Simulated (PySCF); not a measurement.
**U-r2SCAN/cc-pVTZ run of PH (SMILES [PH])**

Aim: the energy change on altering one bond length of PH at U-r2SCAN/cc-pVTZ, from 2 runs. The job is set up through a Python script.

The results are computed with PySCF 2.14.0.

6 further runs of the same task are left out: 6 set aside as unsound or not needed. Runs told in other sessions of the task aren't counted.

**Experimental background.**

The values here are for the free PH radical in the gas phase and its deuterated form PD, all taken from reference works. For the X ³Σ⁻ ground state, an equilibrium P–H bond length of 1.422 Å is tabulated [2]. Rotational analysis of the emission bands of ³¹P²H gives r₀ = 1.429 Å in the same state and 1.461 Å in the excited A ³Π state [3], so the bond lengthens by 0.032 Å on excitation. The r₀ values are effective lengths for the lowest vibrational level and include zero-point motion, which makes them longer than the equilibrium length by roughly 0.01 Å.

The rotational constants B₀, from the electronic emission spectrum, are 8.412 cm⁻¹ (X ³Σ⁻) and 8.025 cm⁻¹ (A ³Π) for ³¹P¹H, and 4.363 and 4.175 cm⁻¹ for the same two states of ³¹P²H [3]. Deuteration nearly halves B₀ because it almost doubles the reduced mass, while the drop from X to A in both isotopologues reflects the longer bond of the excited state. These constants also refer to the lowest vibrational level, and so lie slightly below the equilibrium constants.

The harmonic frequency ωₑ of the ground state is tabulated as 2380 cm⁻¹ [2], but this is an old value, and later measurements give about 2365 cm⁻¹. The electron affinity of the neutral radical is 1.03 eV [1].

Sources

[1] a printed reference work, on molecular dipole moments, polarizabilities and electron affinities
[2] a printed reference work, on ab initio calculations of small molecule properties
[3] a printed reference work, on spectroscopic constants of diatomic molecules

The runs below aren't set against these values.

## 1. The molecule

The species is PH (2 atoms), meant as a triplet with charge 0. As SMILES, `[PH]`. The shape is that of a GFN2-xTB optimisation.

Bond lengths: P1–H2 1.399 Å.

## 2. A single-point energy at U-r2SCAN/cc-pVTZ

input.py

```python
# HP
from pyscf import gto, dft

system = gto.Mole()
system.atom = [
    ('P', (0.000000, 0.000000, 0.000000)),
    ('H', (0.000000, 0.000000, 1.399070)),
]
system.basis = 'cc-pvtz'
system.max_memory = 1860
system.charge = 0
system.spin = 2
system.verbose = 3
system.build()

mf = dft.UKS(system)
mf.xc = 'r2scan'
mf.grids.level = 5
mf.conv_tol = 1e-10
mf.kernel()
if not mf.converged:
    mf = mf.newton().run(mf.mo_coeff, mf.mo_occ)

etot = mf.e_tot
print(f'total energy: {etot:.8f} hartree')
```

The run is started by

```
$ OMP_NUM_THREADS=1 python input.py
```

The program printed:

```text
WARN: HOMO -0.205861260494449 >= LUMO -0.205861260494453

converged SCF energy = -341.861945980276  <S^2> = 2.0127971  2S+1 = 3.0085193
total energy: -341.86194598 hartree
```

Run time: 7.2 s. Hardware: 1 thread of Arm Neoverse V1, shared host; peak memory 0.28 GiB.

## 3. The distorted shape

calc.py

```python
from pyscf import gto, dft

molecule = gto.M(
    atom='''
P      0.000000     0.000000    -0.396521
H      0.000000     0.000000     2.643859
''',
    max_memory=1860,
    basis='cc-pvtz',
    unit='bohr',
    spin=2,
    verbose=3,
)

myscf = dft.UKS(molecule)
myscf.xc = 'r2scan'
myscf.conv_tol = 1e-10
myscf.grids.level = 5
myscf.kernel()
if not myscf.converged:
    myscf = myscf.newton().run(myscf.mo_coeff, myscf.mo_occ)

e_final = myscf.e_tot
print('E = %.10f Eh' % e_final)
```

The run is started by

```
$ OMP_NUM_THREADS=1 python calc.py
```

The program printed:

```text
WARN: HOMO -0.201443872372635 >= LUMO -0.201443872372636

converged SCF energy = -341.853378402697  <S^2> = 2.0130925  2S+1 = 3.0087157
E = -341.8533784027 Eh
```

Wall time 7.2 s (1 thread of Arm Neoverse V1, shared host); peak memory 0.28 GiB.

## 4. What came out

At U-r2SCAN/cc-pVTZ:

```
                                                         quantity          value
                                        first shape: total energy  -341.86195 Eh
                                       first shape: dipole moment         0.56 D
                  first shape: HOMO energy (highest over α and β)       -6.57 eV
                   first shape: LUMO energy (lowest over α and β)       -3.41 eV
                                                first shape: ⟨S²⟩          2.013
                                    distorted shape: total energy  -341.85338 Eh
                                   distorted shape: dipole moment         0.27 D
              distorted shape: HOMO energy (highest over α and β)       -6.60 eV
               distorted shape: LUMO energy (lowest over α and β)       -3.46 eV
                                            distorted shape: ⟨S²⟩          2.013
energy change with the P1–H2 bond stretched from 1.399 to 1.609 Å       0.233 eV
```

**Reading.** With the P1–H2 bond stretched from 1.399 to 1.609 Å the energy rises by 0.23 eV (5.4 kcal/mol). The first shape isn't relaxed at this level, so the change isn't measured from a minimum.
